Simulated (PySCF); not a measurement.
# As2 (SMILES [As]#[As]) at SCS-MP2/def2-TZVPPD

What is the vertical electron affinity of As2 at SCS-MP2/def2-TZVPPD? 

Program for the calculation: PySCF 2.14.0.

5 further runs of the same task are left out: 5 set aside as unsound or not needed. Runs told in other sessions of the task aren't counted.

**Experimental background.**

The values describe the free arsenic dimer and come from reference works. For the ground state, X ¹Σg⁺, the compiled equilibrium bond length is 2.103 Å [1] and the compiled harmonic frequency ωe is 429.6 cm⁻¹ [1]. Both refer to the minimum of the potential curve, so a computed bond length and harmonic frequency can be set directly beside them.

The dissociation energy is given as 3.96 eV [1], 91 kcal/mol [3] and 91.6 kcal/mol [4], the last being an old compiled value. The three agree to within 1 kcal/mol, but reference works often draw on the same measurements, so this need not be independent confirmation. The energy is that of breaking the whole triple bond, and the separated atoms have to be computed in their spin-polarised quartet ground state.

The first ionisation potential is compiled as 9.69 eV [2]. It is a difference in total energy between cation and molecule, not an orbital energy.

The enthalpy of formation of the gas from the elements is listed as 53.30 kcal/mol at 0 K [5] and 53.1 kcal/mol at 298.15 K [5]. These are old values and later evaluations are lower, so neither is a sound benchmark. The comparison would also test the description of solid arsenic, the reference state, as much as that of the molecule.

Sources

[1] a printed reference work, on molecular orbitals and spectroscopic parameters of dimers
[2] a printed reference work, on ionic radii, ionisation potentials and electron affinities
[3] a printed reference work, on polar covalent bond energies of small molecules
[4] a printed reference work, on covalent bond energies and electronegativity of elements
[5] a printed reference work, on standard thermochemical data for arsenic and barium compounds

This is context; the session makes no direct comparison.

## 1. The structure to begin with

As2 has 2 atoms, charge 0, and is taken as a singlet. SMILES: `[As]#[As]`. Geometry: a GFN2-xTB relaxation, a rough one for these elements and not checked as a minimum.

Bond lengths: As1–As2 2.094 Å.

## 2. A single-point energy at SCS-MP2/def2-TZVPPD

Contents of input.py:

```python
from pyscf import gto, scf, mp

mol = gto.M(
    atom='''
As       0.000000       0.000000       0.000000
As       0.000000       0.000000       2.093970
''',
    basis='def2-tzvppd',
    verbose=3,
    max_memory=1860,
)

mf = scf.RHF(mol)
mf.conv_tol = 1e-10
mf.kernel()
if not mf.converged:
    mf = mf.newton().run(mf.mo_coeff, mf.mo_occ)

pt = mp.MP2(mf, frozen=18).run()
etot = mf.e_tot + 1.2 * pt.e_corr_os + pt.e_corr_ss / 3
print('E = %.10f Eh' % etot)
```

Run with:

```console
OMP_NUM_THREADS=1 python input.py
```

Log:

```text
converged SCF energy = -4468.4088753766
E(RMP2) = -4468.92300936899  E_corr = -0.514133992386552
E(SCS-RMP2) = -4468.88541510529  E_corr = -0.476539728693601
E = -4468.8854151053 Eh
```

Run time: 3.6 s. Hardware: 1 thread of Arm Neoverse V2, shared host; peak memory 0.3 GiB.

## 3. The doublet anion, same level

Contents of run.py:

```python
from pyscf import gto, mp

mol = gto.M(
    atom='''
As     0.000000     0.000000     0.000000
As     0.000000     0.000000     3.957030
''',
    verbose=4,
    charge=-1,
    basis='def2-tzvppd',
    unit='bohr',
    max_memory=1860,
    spin=1,
)

hf = mol.UHF()
hf.conv_tol = 1e-10
hf.kernel()
if not hf.converged:
    hf = hf.newton().run(hf.mo_coeff, hf.mo_occ)

pt = mp.MP2(hf, frozen=18).run()
etot = hf.e_tot + 1.2 * pt.e_corr_os + pt.e_corr_ss / 3
print(f'total energy: {etot:.8f} hartree')
```

Run with:

```console
OMP_NUM_THREADS=1 python run.py
```

Log:

```text
PySCF version 2.14.0

[INPUT] num. atoms = 2
[INPUT] num. electrons = 67
[INPUT] charge = -1
[INPUT] spin (= nelec alpha-beta = 2S) = 1
[INPUT] symmetry False subgroup None
[INPUT] Mole.unit = bohr
[INPUT] Symbol           X                Y                Z      unit          X                Y                Z       unit  Magmom
[INPUT]  1 As     0.000000000000   0.000000000000   0.000000000000 AA    0.000000000000   0.000000000000   0.000000000000 Bohr   0.0
[INPUT]  2 As     0.000000000000   0.000000000000   2.093970098927 AA    0.000000000000   0.000000000000   3.957030000000 Bohr   0.0

nuclear repulsion = 275.206404803603
number of shells = 36
number of NR pGTOs = 218
number of NR cGTOs = 108
basis = def2-tzvppd
ecp = {}

******** <class 'pyscf.scf.uhf.UHF'> ********
method = UHF
initial guess = minao
damping factor = 0
level_shift factor = 0
DIIS = <class 'pyscf.scf.diis.CDIIS'>
diis_start_cycle = 1
diis_space = 8
diis_damp = 0
SCF conv_tol = 1e-10
SCF conv_tol_grad = None
SCF max_cycles = 50
direct_scf = True
direct_scf_tol = 1e-13
number electrons alpha = 34  beta = 33
Set gradient conv threshold to 1e-05
init E= -4466.99587099966

[... the frontier-level lines of each cycle are left out ...]


cycle= 1 E= -4468.3999322126  delta_E= -1.4  |g|= 0.171  |ddm|= 1.22
cycle= 2 E= -4468.41871997877  delta_E= -0.0188  |g|= 0.0596  |ddm|= 0.351
cycle= 3 E= -4468.42075366397  delta_E= -0.00203  |g|= 0.0197  |ddm|= 0.074
cycle= 4 E= -4468.42131502576  delta_E= -0.000561  |g|= 0.00597  |ddm|= 0.0512
cycle= 5 E= -4468.42138177755  delta_E= -6.68e-05  |g|= 0.00246  |ddm|= 0.016
cycle= 6 E= -4468.42138843962  delta_E= -6.66e-06  |g|= 0.000919  |ddm|= 0.00454
cycle= 7 E= -4468.42138983439  delta_E= -1.39e-06  |g|= 0.000204  |ddm|= 0.00246
cycle= 8 E= -4468.42138992266  delta_E= -8.83e-08  |g|= 4.22e-05  |ddm|= 0.000671
cycle= 9 E= -4468.42138992719  delta_E= -4.53e-09  |g|= 1.13e-05  |ddm|= 0.000128
cycle= 10 E= -4468.42138992752  delta_E= -3.33e-10  |g|= 2.86e-06  |ddm|= 4e-05
cycle= 11 E= -4468.42138992754  delta_E= -2e-11  |g|= 7.3e-07  |ddm|= 1.15e-05
Extra cycle  E= -4468.42138992754  delta_E= -9.09e-13  |g|= 3.89e-07  |ddm|= 1.69e-06
converged SCF energy = -4468.42138992754  <S^2> = 0.77537355  2S+1 = 2.0252146

******** <class 'pyscf.mp.ump2.UMP2'> ********
nocc = (np.int64(16), np.int64(15)), nmo = (90, 90)
frozen orbitals 18
E(UMP2) = -4468.93373312114  E_corr = -0.512343193599675
E(SCS-UMP2) = -4468.89433622029  E_corr = -0.472946292753714
E_corr(same-spin) = -0.163691007191419
E_corr(oppo-spin) = -0.348652186408257
total energy: -4468.89433622 hartree
```

Run time: 5.7 s. Hardware: 1 thread of Arm Neoverse V2, shared host; peak memory 0.33 GiB.

## 4. Summary of results

At SCS-MP2/def2-TZVPPD, 18 core orbitals frozen:

| quantity | value |
| --- | --- |
| singlet As2: total energy | -4468.88542 Eh |
| singlet As2: dipole moment (Hartree–Fock density) | 0.00 D |
| singlet As2: HOMO energy (Hartree–Fock orbitals) | -9.28 eV |
| singlet As2: LUMO energy (Hartree–Fock orbitals) | 0.20 eV |
| singlet As2: HOMO–LUMO gap (Hartree–Fock orbitals) | 9.48 eV |
| singlet As2: correlation energy (18 core orbitals frozen) | -476.5 mEh |
| doublet anion: total energy | -4468.89434 Eh |
| doublet anion: HOMO energy (Hartree–Fock orbitals) (highest over α and β) | -0.92 eV |
| doublet anion: LUMO energy (Hartree–Fock orbitals) (lowest over α and β) | 5.64 eV |
| doublet anion: correlation energy (18 core orbitals frozen) | -472.9 mEh |
| doublet anion: ⟨S²⟩ of the reference determinant | 0.775 |
| vertical electron affinity (to the doublet anion) | 0.243 eV |

In words: At fixed nuclei the extra electron is bound by 0.24 eV (23.4 kJ/mol).
